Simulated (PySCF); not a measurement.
# Cl2 (chlorine): a first try and a second

Aim: quasiparticle energies of Cl2 (chlorine) at G0W0@B3LYP/6-31++G** (density fitting with def2-universal-jkfit, spherical functions).

The results are computed with PySCF 2.14.0.

4 further runs of the same task are left out: 1 that didn't finish, 3 set aside as unsound or not needed.

**Experimental background.**

Molecular chlorine, $\mathrm{Cl_2}$: measured properties

Chlorine is a diatomic gas under ordinary conditions. The values below are compiled ones from reference works and describe the gaseous molecule.

Spectroscopy gives an equilibrium bond length of $0.1989\ \mathrm{nm}$ [7]. Another compilation has $1.99\ \text{Å}$ [2], and an old value from band spectra is $1.98\ \text{Å}$ [8]. The harmonic constant of the stretching vibration is listed as $559.7\ \mathrm{cm^{-1}}$ [2]. An older spectroscopic value of $564.9\ \mathrm{cm^{-1}}$ [7] is doubtful, since it lies above the usual harmonic constant of about $560\ \mathrm{cm^{-1}}$, and the observed fundamental is lower still.

The spectroscopic dissociation energy $D_0$ is $2.481\ \mathrm{eV}$ [7]. The bond dissociation energy at $298\ \mathrm{K}$, from thermochemical data, is $58.2\ \mathrm{kcal/mol}$ [5], or about $2.5\ \mathrm{eV}$; the same figure is also tabulated simply as the bond energy [6]. The value at $298\ \mathrm{K}$ is expected to exceed $D_0$ by about $0.04\ \mathrm{eV}$, because it includes the thermal enthalpy of the atoms and the molecule. A static calculation without spin-orbit coupling should give a well deeper than $D_0$ by roughly $0.1\ \mathrm{eV}$, about one third of it from zero-point energy and the rest from the spin-orbit lowering of the two free atoms.

The first ionization energy is given as $11.48 \pm 0.01\ \mathrm{eV}$ [1] and as $11.50\ \mathrm{eV}$ [2]. For the electron affinity there are two older values, $2.44\ \mathrm{eV}$ [13] and $2.5\ \mathrm{eV}$ [12]. Both are close to the accepted adiabatic affinity of about $2.4\ \mathrm{eV}$; the vertical affinity is much smaller, as the bond lengthens considerably in the anion.

The mean polarizability volume is $4.50\ \text{Å}^3$ from molar refraction [11]. Other compiled values are $4.6 \times 10^{-30}\ \mathrm{m^3}$ [10] and an older $46.1 \times 10^{-25}\ \mathrm{cm^3}$ [9], which agree with each other at about $4.6\ \text{Å}^3$.

The molar heat capacity of the gas at constant pressure is $34.13\ \mathrm{J\,K^{-1}\,mol^{-1}}$ at $288.15\ \mathrm{K}$ and $1\ \mathrm{atm}$ [4]. At constant volume it is $6.01\ \mathrm{cal\,K^{-1}\,mol^{-1}}$ at room temperature [3], slightly below the usual value of roughly $6.1$ in the same unit.

Sources

[1] a printed reference work, on ionization potentials of molecular species
[2] a printed reference work, on atomic polarizabilities and spectroscopic constants of diatomic molecules
[3] a printed reference work, on kinetic theory and specific heats of gases
[4] a printed reference work, on heat capacities of gases and energy equipartition
[5] a printed reference work, on bond dissociation energies of gaseous molecules
[6] a printed reference work, on lone pairs, electronegativity and diatomic bond energies
[7] a printed reference work, on molecular spectroscopy data for small molecules
[8] a printed reference work, on interatomic potentials and constants of diatomic molecules
[9] a printed reference work, on high-pressure gas chromatography with supercritical mobile phases
[10] a printed reference work, on induced dipole interactions and molecular polarizabilities
[11] a printed reference work, on dipole moments and polarizabilities of small molecules
[12] a printed reference work, on ionization and excitation processes in gas plasmas
[13] a printed reference work, on molecular dipole moments, polarizabilities and electron affinities

The runs below aren't set against these values.

## Step 1: The molecule

The species is Cl2 (2 atoms), meant as a singlet with charge 0. As SMILES, `ClCl`. Geometry: relaxed at GFN2-xTB.

Bond lengths: Cl1–Cl2 2.016 Å.

## Step 2: First attempt

File input.py:

```python
from pyscf import gto, dft, gw

molecule = gto.Mole()
molecule.atom = 'Cl 0.859850 -0.286310 0.440860; Cl -0.859850 0.286310 -0.440860'
molecule.basis = '6-31++g**'
molecule.verbose = 4
molecule.max_memory = 1860
molecule.spin = 0
molecule.build()

mf = dft.RKS(molecule, xc='b3ly_x')
mf = mf.density_fit(auxbasis='def2-universal-jkfit')
mf.kernel()

e_final = mf.e_tot
print('E(%s) = %.9f' % ('B3LYP', e_final))

nocc = molecule.nelec[0]
orbs = list(range(max(0, nocc - 3), min(molecule.nao, nocc + 3)))
mygw = gw.GW(mf, freq_int='ac')
mygw.orbs = orbs
mygw.kernel()
print('orbital   mean field (eV)   quasiparticle (eV)')
for p in orbs:
    print('%4d %12.4f %12.4f' % (p + 1, mf.mo_energy[p] * 27.211386, mygw.mo_energy[p] * 27.211386))
```

Command:

```bash
$ OMP_NUM_THREADS=1 python input.py
```

The log of the run:

```text
PySCF version 2.14.0

[INPUT] num. atoms = 2
[INPUT] num. electrons = 34
[INPUT] charge = 0
[INPUT] spin (= nelec alpha-beta = 2S) = 0
[INPUT] symmetry False subgroup None
[INPUT] Mole.unit = angstrom
[INPUT] Symbol           X                Y                Z      unit          X                Y                Z       unit  Magmom
[INPUT]  1 Cl     0.859850000000  -0.286310000000   0.440860000000 AA    1.624881008207  -0.541047486724   0.833104659276 Bohr   0.0
[INPUT]  2 Cl    -0.859850000000   0.286310000000  -0.440860000000 AA   -1.624881008207   0.541047486724  -0.833104659276 Bohr   0.0

nuclear repulsion = 75.8738341510311
number of shells = 20
number of NR pGTOs = 110
number of NR cGTOs = 44
basis = 6-31++g**
ecp = {}

******** <class 'pyscf.df.df_jk.DFRKS'> ********
method = DFRKS
initial guess = minao
damping factor = 0
level_shift factor = 0
DIIS = <class 'pyscf.scf.diis.CDIIS'>
diis_start_cycle = 1
diis_space = 8
diis_damp = 0
SCF conv_tol = 1e-09
SCF conv_tol_grad = None
SCF max_cycles = 50
direct_scf = False
XC library pyscf.dft.libxc version 7.0.0
    S. Lehtola, C. Steigemann, M. J.T. Oliveira, and M. A.L. Marques.,  SoftwareX 7, 1–5 (2018)
XC functionals = b3ly_x
KeyError: "LibXCFunctional: name 'B3LY_X' not found."
```

It took 0.44 s on 1 thread of Arm Neoverse V2, shared host; peak memory 0.12 GiB.

## Step 3: What went wrong

The input was rejected.

The log says `KeyError: "LibXCFunctional: name 'B3LY_X' not found."`. The fault: the input text is malformed or holds a word that the program doesn't know.

## Step 4: Try two

File job.py:

```python
from pyscf import gto, dft, gw

system = gto.M(
    atom='''
Cl   0.859850  -0.286310   0.440860
Cl  -0.859850   0.286310  -0.440860
''',
    max_memory=1860,
    basis='6-31++g**',
    spin=0,
    charge=0,
    verbose=4,
)

mf = dft.RKS(system, xc='b3lyp')
mf = mf.density_fit(auxbasis='def2-universal-jkfit')
mf.kernel()

e_final = mf.e_tot
print('E(%s) = %.9f' % ('B3LYP', e_final))

nocc = system.nelec[0]
orbs = list(range(max(0, nocc - 3), min(system.nao, nocc + 3)))
mygw = gw.GW(mf, freq_int='ac')
mygw.orbs = orbs
mygw.kernel()
print('orbital   mean field (eV)   quasiparticle (eV)')
for p in orbs:
    print('%4d %12.4f %12.4f' % (p + 1, mf.mo_energy[p] * 27.211386, mygw.mo_energy[p] * 27.211386))
```

Command:

```bash
$ OMP_NUM_THREADS=1 python job.py
```

The log of the run:

```text
PySCF version 2.14.0

[INPUT] num. atoms = 2
[INPUT] num. electrons = 34
[INPUT] charge = 0
[INPUT] spin (= nelec alpha-beta = 2S) = 0
[INPUT] symmetry False subgroup None
[INPUT] Mole.unit = angstrom
[INPUT] Symbol           X                Y                Z      unit          X                Y                Z       unit  Magmom
[INPUT]  1 Cl     0.859850000000  -0.286310000000   0.440860000000 AA    1.624881008207  -0.541047486724   0.833104659276 Bohr   0.0
[INPUT]  2 Cl    -0.859850000000   0.286310000000  -0.440860000000 AA   -1.624881008207   0.541047486724  -0.833104659276 Bohr   0.0

nuclear repulsion = 75.8738341510311
number of shells = 20
number of NR pGTOs = 110
number of NR cGTOs = 44
basis = 6-31++g**
ecp = {}

[... 48 lines left out ...]
converged SCF energy = -920.34597903511
[... 6 lines left out ...]
off-diagonal self-energy = False
[... 2 lines left out ...]
outcore for self-energy= False
[... 3 lines left out ...]
imaginary frequency cutoff = 5.0
[... 6 lines left out ...]
Starting get_sigma_diag main loop with 100 frequency points.
   0    1    2    3    4    5    6    7    8    9   10   11
  12   13   14   15   16   17   18   19   20   21   22   23
  24   25   26   27   28   29   30   31   32   33   34   35
  36   37   38   39   40   41   42   43   44   45   46   47
  48   49   50   51   52   53   54   55   56   57   58   59
  60   61   62   63   64   65   66   67   68   69   70   71
  72   73   74   75   76   77   78   79   80   81   82   83
  84   85   86   87   88   89   90   91   92   93   94   95
  96   97   98   99
Finished get_sigma_diag main loop.

WARN: GW QP energies may not be sorted from min to max

orbital   mean field (eV)   quasiparticle (eV)
  15     -11.2623     -13.4793
  16      -8.5934     -10.8456
  17      -8.5934     -10.8456
  18      -3.8034      -0.3976
  19       0.4765       2.3305
  20       1.5400       3.0901
```

Run time: 2.1 s. Hardware: 1 thread of Arm Neoverse V2, shared host; peak memory 0.19 GiB.

## Step 5: Outcome

Level: G0W0@B3LYP/6-31++G** (density fitting with def2-universal-jkfit, spherical functions).

```
                                quantity          value
       ground-state or mean-field energy  -920.34598 Eh
 dipole moment (B3LYP Kohn–Sham density)         0.00 D
  HOMO energy (B3LYP Kohn–Sham orbitals)       -8.59 eV
  LUMO energy (B3LYP Kohn–Sham orbitals)       -3.80 eV
HOMO–LUMO gap (B3LYP Kohn–Sham orbitals)        4.79 eV
                      quasiparticle HOMO      -10.85 eV
                      quasiparticle LUMO       -0.40 eV
```
